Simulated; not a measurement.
# Rb (bcc type): how the settings move a single-point run

Aim: see which settings change the result for Rb (bcc type), by how much, and at what cost.

Computed with an electronic-structure code (reference: DFT, LDA, all-electron LAPW, scalar-relativistic, unless a step's input says otherwise).

2 further runs of the same task are left out: 1 that didn't finish, 1 set aside as unsound or not needed. Runs told in other sessions of the task aren't counted.

**1. Starting point**

Symmetry: Im-3m, No. 229, cubic system. Conventional cell: a = 4.055 Å, b = 4.055 Å, c = 4.055 Å, α = 90.00°, β = 90.00°, γ = 90.00°. Rb (site symmetry m-3m) is surrounded by 8 Rb at 3.51 Å.

Structure file:

```xyz
1
Lattice="-2.0273 2.0273 2.0273 2.0273 -2.0273 2.0273 2.0273 2.0273 -2.0273" Properties=species:S:1:pos:R:3 pbc="T T T"
Rb    0.0000    0.0000    0.0000
```

**2. Reference**

Input file input.yaml:

```yaml
crystal:
  lattice:
    - [-2.0273276086, 2.0273276086, 2.0273276086]
    - [2.0273276086, -2.0273276086, 2.0273276086]
    - [2.0273276086, 2.0273276086, -2.0273276086]
  atoms:
    - { symbol: Rb, position: [0.0, 0.0, 0.0] }
kpoints:
  mp_grid: { grid: [11, 11, 11] }
  band_path:
    path:
      - [0.0, 0.0, 0.0]
      - [0.5, -0.5, 0.5]
      - [0.0, 0.0, 0.5]
      - [0.0, 0.0, 0.0]
      - [0.25, 0.25, 0.25]
      - [0.5, -0.5, 0.5]
      - [0.25, 0.25, 0.25]
      - [0.0, 0.0, 0.5]
    npoints: 8
scf:
  occupations: { method: fermi_dirac, width: 0.05 }
hamiltonian:
  xc: lda
  pseudopotentials: { kind: all_electron, lapw: { basis_error: 0.001 } }
output:
  forces: true
  stress: true
  eigenvalues: true
  populations: true
  dos: { projected: true, de: 0.2, e_range: [-14, 8] }
```

On the command line:

```bash
$ dft run input.yaml --threads 1 --pin off --max-ram 2048MiB --backend cpu --events-out ev --progress --plain --runs-dir out
```

**3. Variant: n_extra_bands 8**

input.yaml: that of step 2 with these lines changed.

```diff
@@ -22,2 +22,3 @@
   occupations: { method: fermi_dirac, width: 0.05 }
+  n_extra_bands: 8
 hamiltonian:
@@ -30,2 +31 @@
   populations: true
-  dos: { projected: true, de: 0.2, e_range: [-14, 8] }
```

**Question.** What will these runs give? Wanted: for each run, ending; energy change; pressure; gap; force.

**Answer**, as computed:

```
               run     ending  energy change  pressure (GPa)  gap (eV)  force (eV/Å)  cycles   time
         reference  converged              0            11.4      0.00          0.00       7  4.4 s
1: n_extra_bands 8  converged   0.0 meV/atom            11.4      0.00          0.00       7    5 s
```

Times don't compare one to one where runs were asked for different outputs or read a saved state (see the inputs); cycles may leave out searches for a lower state.

Residual by cycle in the longest SCF loop of each run; runs are numbered as in the table. The quantity is the density residual dr2, in eV.

```
cycle  reference    run 1
    1    0.00784  0.00784
    2    0.00336  0.00336
    3    0.00147  0.00147
    4     4.6e-4   4.6e-4
    5     4.0e-5   4.0e-5
    6     1.3e-6   1.3e-6
    7     1.8e-8   1.8e-8
```

The changed band count doesn't alter the result here (within 0.5 meV/atom).

**Sources of the measured values.**

The values concern bulk body-centred cubic rubidium and come from reference works. They suit a check of the overall phonon scale and cell size better than a fine test of method.

At 12 K the zone-boundary frequencies at N are 0.34 ± 0.02 THz for the T1 branch, 0.96 ± 0.03 THz for T2 and 1.50 ± 0.02 THz for the longitudinal branch [2]. At H, where the longitudinal and transverse modes are degenerate, the frequency is 1.385 ± 0.015 THz [2]. The soft T1 mode at N is the least sharply determined of these in relative terms, with an uncertainty of about 6 % of its value.

A second set gives measured frequencies extrapolated to 0 K at two lattice constants, 0.562 nm (near zero pressure) and 0.539 nm (0.43 GPa), each frequency carrying ± 0.02 THz [1]. On compression the longitudinal modes rise from 0.50 to 0.60 THz at q = (0.2,0,0) and from 0.85 to 1.02 THz at (0.2,0.2,0) [1]. The transverse mode at (0.2,0,0) goes from 0.42 to 0.45 THz, and T1 at (0.3,0.3,0) from 0.28 to 0.32 THz [1]. The longitudinal shifts stand well clear of the uncertainties, whereas the transverse ones are comparable to them and constrain a calculated pressure dependence only weakly. These frequencies are best compared with phonons calculated at the stated lattice constants, so that an error in the calculated equilibrium volume does not enter.

The cubic cell edge is 5.63 Å at about 88 K [4]. This is an old value, and the edge near 5 K is slightly smaller, roughly 5.6 Å. The density at 20 °C is 1.53 g/cm³ [3]. Thermal expansion makes this density roughly 6 % lower than that of the crystal near 0 K, so a static calculation should not be fitted to it directly.

Sources

[1] a printed reference work, on phonon frequencies of alkali metals under pressure
[2] a printed reference work, on phonon frequencies and Debye temperatures of simple metals
[3] a printed reference work, on properties of the alkali metals
[4] a printed reference work, on crystal structures and lattice constants of elements

Timing: of two timed runs behind this, the shorter needed 4.4 s of wall time and the longer 5 s, on one thread of Arm Neoverse V1. The hosts were shared, so the times are rough. The program was a development build.
